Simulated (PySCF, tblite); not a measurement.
# SiH₃Br, a small molecule taken as a stand-in for a surface group (silyl): NMR shifts, core binding energies and electronic excitations

Aim: the NMR shifts, core binding energies and electronic excitations of `[SiH3]Br`.

Programs: tblite 0.8.0 and PySCF 2.14.0. All values are calculated, for the isolated system unless a continuum is named. Atoms count from 0, parts from 1.

### 1 The system as given

5 atoms, charge 0, multiplicity 1; geometry: distance geometry start.

### 2 Geometry optimisation with GFN2-xTB

Job settings and geometry (Å):

```
{"job": {"kind": "relax", "xc": "GFN2-xTB", "basis": "xTB"}, "charge": 0, "multiplicity": 1}
Si    -0.176140     0.007492    -0.014537
Br     2.092410     0.088630    -0.014013
H     -0.762378     1.337884    -0.238574
H     -0.591906    -0.943182    -1.062986
H     -0.568611    -0.468260     1.342227
```

Method: GFN2-xTB geometry optimisation, gas phase.

The run is started by

```bash
OMP_NUM_THREADS=1 python cluster_run.py task.json out
```

This one command runs all jobs of the session in turn.

**Question.** The jobs that follow are: PBE0-D3(BJ)/def2-SVP geometry optimisation, gas phase; GIAO PBE0/pcSseg-2 NMR shielding, non-relativistic, gas phase; delta-SCF UKS SCAN, pcX-2 on the ionised atom, pcseg-1 elsewhere, spin-free X2C; TDDFT CAM-B3LYP/def2-SVPD, vertical, gas phase, core orbitals frozen in the response. Predict: point group; rotational constants (main isotopes); 1H shifts against TMS (PBE0/pcSseg-2, means over atoms taken as alike); 29Si shifts against TMS (PBE0/pcSseg-2); 79Br shifts against HBr (PBE0/pcSseg-2); Si2p binding energies, SCAN/pcX-2; lowest singlet (CAM-B3LYP/def2-SVPD); brightest single state of those computed; lowest triplet; vertical ionisation energy (ΔSCF).

**Answer**, as computed:

| quantity | value |
| --- | --- |
| point group | C3v |
| rotational constants (main isotopes) | 83.99, 4.26, 4.26 GHz |
| 1H shifts against TMS (PBE0/pcSseg-2, means over atoms taken as alike) | 5.11 ppm |
| 29Si shifts against TMS (PBE0/pcSseg-2) | -39.3 ppm |
| 79Br shifts against HBr (PBE0/pcSseg-2) | -226 ppm |
| Si2p binding energies, SCAN/pcX-2 | Si0 108.21 eV |
| lowest singlet (CAM-B3LYP/def2-SVPD) | 6.66 eV (186 nm), f = 0.020 |
| brightest single state of those computed | state 2, 6.66 eV, f = 0.020 |
| lowest triplet | 6.24 eV |
| vertical ionisation energy (ΔSCF) | 11.00 eV |

**Reading.** Relaxing lowered the energy by 0.088 eV in 3 steps; the close pair that moved most is Si0–H3, from 1.438 to 1.489 Å (PBE0/def2-SVP). No frequency check was run at this level, so the end point may be a saddle. At PBE0/pcSseg-2: The largest span, 102 ppm, is at Br1, where the paramagnetic term is -306 ppm. The first singlet state (HOMO→LUMO 0.86, HOMO−1→LUMO 0.08) lies at 6.66 eV and is weak; of the 6 states computed, the strongest absorption comes from states 1 to 2 together at 6.66 eV. The lowest triplet lies 0.42 eV below the lowest singlet (triplets in Tamm-Dancoff, singlets in full TDDFT). ΔSCF puts the ionisation energy at 11.00 eV, 1.21 eV above −ε(HOMO). Spin-orbit coupling is left out, which matters for shieldings and couplings at and beside the heavy atoms.

**Sources of the measured values.**

All values here refer to gaseous SiH₃Br and are taken from reference compilations.

Microwave spectroscopy gives the Si–Br bond length. One compilation lists 2.210 Å [4]; another lists 2.209 Å [3], an old value that is labelled as an equilibrium length but is probably an effective one. An effective length includes zero-point motion and would normally exceed the minimum-energy distance by a few thousandths of an ångström, more than the difference between the two entries.

Four of the molecule's six fundamentals, all from vibrational spectroscopy, are given here. The two Si–H stretches nearly coincide, with the symmetric ν₁ (a₁) at 2200 cm⁻¹ and the degenerate ν₄ (e) at 2196 cm⁻¹ [2]. The symmetric SiH₃ deformation ν₂ (a₁) lies at 930 cm⁻¹, and the Si–Br stretch ν₃ (a₁) at 430 cm⁻¹ [2]. These are observed transitions, not harmonic frequencies. Anharmonicity matters most for the Si–H stretches, whose harmonic wavenumbers lie higher by roughly 80 cm⁻¹, far more than the separation of ν₁ and ν₄.

Gas-phase measurement of the electric dipole moment gives a total of 1.33 ± 0.03 D [1].

Photoelectron spectroscopy of the gas gives a Si 2p binding energy of 108.0 eV [5], quoted as one energy for the 2p level as a whole.

Sources

[1] a printed reference work, on gas-phase electric dipole moments of inorganic molecules
[2] a printed reference work, on vibrational frequencies of small polyatomic molecules
[3] a printed reference work, on microwave rotational spectra and molecular bond lengths
[4] a printed reference work, on gas-phase molecular structures of inorganic molecules
[5] a printed reference work, on core-level binding energies from photoelectron spectroscopy

Time and hardware (inputs of 5 atoms): wall time on one thread of Arm Neoverse N1. For example: PBE0-D3(BJ)/def2-SVP geometry optimisation in PySCF, 10 s; TDDFT CAM-B3LYP/def2-SVPD in PySCF, 11 s; PBE0/pcSseg-2 NMR shielding in PySCF, 13 s. The hosts were shared with other jobs.
